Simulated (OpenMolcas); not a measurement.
# Two attempts at AsH3 (arsine)

Wanted: a single-point energy of AsH3 (arsine), HF/3-21G (Cholesky decomposition, PCM methylenechloride).

Program for the calculation: OpenMolcas 26.06.

4 further runs of the same task are left out: 1 that didn't finish, 3 set aside as unsound or not needed.

**Experimental background.**

The values below, all compiled in reference works, refer to gaseous AsH₃ unless AsD₃ is named. The equilibrium As–H distance from microwave and infrared spectroscopy is 1.511 Å, with an equilibrium H–As–H angle of 92.1° [7]; this geometry is the direct counterpart of an optimised structure. Other compiled distances are 152 pm [6] and 1.5192 ± 0.002 Å, the latter being the lower end of a reported range [5]. Other values for the angle are 91.8° [8] and 91.6° [9]. A rotational constant of 3.723 cm⁻¹ is also listed [15], but it is an old value and lies below the usual B₀, near 3.75 cm⁻¹. The dipole moment is given as 0.22 D [13], which agrees with the usual value, and as 0.20 D [14], which is slightly low. The ⁷⁵As quadrupole coupling constant e²Qq is −160.1 ± 0.4 MHz in AsH₃ and −165.9 ± 0.4 MHz in AsD₃ [13]. Both are old values, and later work on AsH₃ gives a magnitude larger by roughly 2 to 3 MHz, well outside the quoted uncertainty.

The fundamentals of AsH₃ are listed as ν₁ = 2116, ν₂ = 905, ν₃ = 2123 and ν₄ = 1003 cm⁻¹ [13]. A second set, from infrared and Raman spectra of the gas, has ν₁ = 2122, ν₂ = 906 and ν₄ = 1005 cm⁻¹ [12]. For ν₁ the lower value is the closer to modern work, while both values of ν₄ are a few cm⁻¹ too high. For AsD₃ the fundamentals are ν₁ = 1523, ν₂ = 660, ν₃ = 1529 and ν₄ = 714 cm⁻¹ [13]. Anharmonicity matters most for the stretches: harmonic frequencies should lie above the observed ones by roughly 90 cm⁻¹ in AsH₃ and by about half as much in AsD₃. Ultraviolet photoelectron spectroscopy gives two sets of energies for ionisation from the 2a₁ orbital, which leaves the ion in its ²A₁ state. The adiabatic values are 9.89 ± 0.01 and 10.06 ± 0.03 eV, and the vertical ones 10.51 ± 0.01 and 10.58 ± 0.02 eV [11]. The adiabatic pair thus differs by 0.17 eV, far more than the stated uncertainties. For the ²E ion state the adiabatic and vertical energies are 11.9 ± 0.1 and 12.9 ± 0.1 eV [11]. The ultraviolet absorption of the neutral molecule has a maximum at 183 nm [10]. The enthalpy of formation from the elements at 298 K is 15.88 kcal/mol [1], also given as 15.9 kcal/mol [2]; at 0 K it is 17.70 kcal/mol [3]. The standard molar entropy at 298.15 K is 222.78 J/(mol K) [4]. The dissociation energy of the H₂As–H bond is listed as 319.2 kJ/mol [10], which is best read as a bond enthalpy near room temperature. A static well depth would be higher by roughly 20 kJ/mol, mainly because zero-point energy is lost when the bond breaks.

Sources

[1] a printed reference work, on standard thermochemical properties of inorganic compounds
[2] a printed reference work, on standard thermodynamic properties of elements and inorganic compounds
[3] a printed reference work, on standard thermochemical data for arsenic and barium compounds
[4] a printed reference work, on thermodynamic functions of common elements and compounds
[5] a printed reference work, on bonding and structure of organoarsenic and organoantimony compounds
[6] a printed reference work, on bonding and hybridisation in main-group hydrides
[7] a printed reference work, on gas-phase structures of small inorganic molecules
[8] a printed reference work, on bond lengths and angles of gas-phase molecules
[9] a printed reference work, on XH stretching frequencies of simple hydrides
[10] a printed reference work, on structure and properties of AH3 type molecules
[11] a printed reference work, on ultraviolet photoelectron ionization energies of small molecules
[12] a printed reference work, on spectroscopy and analysis of organoarsenic and related compounds
[13] a printed reference work, on properties of arsenic, antimony and bismuth trihydrides
[14] a printed reference work, on dipole moments and liquid properties of inorganic substances
[15] a printed reference work, on rotational constants and geometries of four-atomic molecules

The runs below aren't set against these values.

## 1. Starting point

AsH3: 4 atoms, total charge 0, spin state singlet. SMILES: `[AsH3]`. The shape is that of a PBE0-D4/def2-TZVP optimisation.

Bond lengths: As1–H2 1.522 Å, As1–H3 1.522 Å, As1–H4 1.522 Å. Angles: H2–As1–H3 92.0°, H2–As1–H4 92.0°, H3–As1–H4 92.0°.

## 2. First attempt

test.input

```
&gateway
 coord
 4
 bohr
 As    -0.40780290     0.92143046    -0.65384524
 H      0.66121517     1.19109438     2.00197586
 H     -2.01822750    -1.33320178     0.11546227
 H      1.76481523    -0.77951203    -1.46359288
 basis = ANO-RCC-DZP
 group = NoSym
 rf-input
 PCM-Model
 Solvent=methylenechloride
 End of RF-Input

&seward
 low

&scf
 prorbitals = 1 1
```

The run is started by

```
$ export MOLCAS_MEM=1860
$ pymolcas test.input > test.log
```

Output:

```text
--- Start Module: gateway ---

                                              &GATEWAY

                       available to each process: 1.9 GB of memory, 1 thread

 ###############################################################################
 ###    ERROR: Basis set file <dir>
 ###    does not exist!                                                      ###
 ###    (1) For a valence basis set: check the spelling of                   ###
 ###    the basis set label and that the basis set file is                   ###
 ###    present in the basis set library directory.                          ###
 ###    (2) For an external auxiliary basis set: check that                  ###
 ###    the basis set file is present in the appropiate basis                ###
 ###    set library subdirectory.                                            ###
 ###############################################################################
--- Stop Module: gateway /rc=_RC_INPUT_ERROR_ ---

.####################.
.# User input error #.
.####################.

    Timing: Wall=0.03 User=0.01 System=0.02
```

Wall time 0.22 s (1 thread of Arm Neoverse V2, shared host).

## 3. What went wrong

The program refused the input.

The log says `does not exist`. Cause: the input names a basis that the program doesn't know.

## 4. Second attempt

test.inp

```
>>> EXPORT MOLCAS_PRINT=2

&GATEWAY
  Coord
  4
  bohr
  As    -0.40780290     0.92143046    -0.65384524
  H      0.66121517     1.19109438     2.00197586
  H     -2.01822750    -1.33320178     0.11546227
  H      1.76481523    -0.77951203    -1.46359288
  Basis
  3-21G
  Group
  NoSym
  RF-Input
  PCM-Model
  Solvent=methylenechloride
  End of RF-Input

&SEWARD
  Low

&SCF
  PrOrbitals
  0
```

The run is started by

```
$ export MOLCAS_MEM=1860
$ pymolcas test.inp > test.log
```

Output:

```text
--- Start Module: gateway ---
[...]
--- Stop Module: gateway /rc=_RC_ALL_IS_WELL_ ---
--- Start Module: seward ---
[...]
      Basis functions           29
--- Stop Module: seward /rc=_RC_ALL_IS_WELL_ ---
--- Start Module: scf ---
[...]
       Convergence after   8 Iterations
[...]
::    Total SCF energy                              -2225.1401465081
[...]
      Total spin, S                                     0.0000000000
[...]
      Total electronic charge=   36.000000
      Total            charge=   -0.000000
[...]
      Dipole Moment (debye):
      Origin of the operator (angstrom)=   -0.2046    0.4624   -0.3281
                   X=  2.0333E-01               Y= -4.6036E-01               Z=  3.2563E-01           Total=  5.9942E-01
      Quadrupole Moment (debye*angstrom):
[...]
--- Stop Module: scf /rc=_RC_ALL_IS_WELL_ ---
[...]
```

Wall time 1.9 s (1 thread of Arm Neoverse V2, shared host).

## 5. Summary of results

At HF/3-21G (Cholesky decomposition, PCM methylenechloride):

```
     quantity           value
 total energy  -2225.14015 Eh
dipole moment          0.60 D
  HOMO energy       -10.24 eV
  LUMO energy         4.34 eV
HOMO–LUMO gap        14.58 eV
```
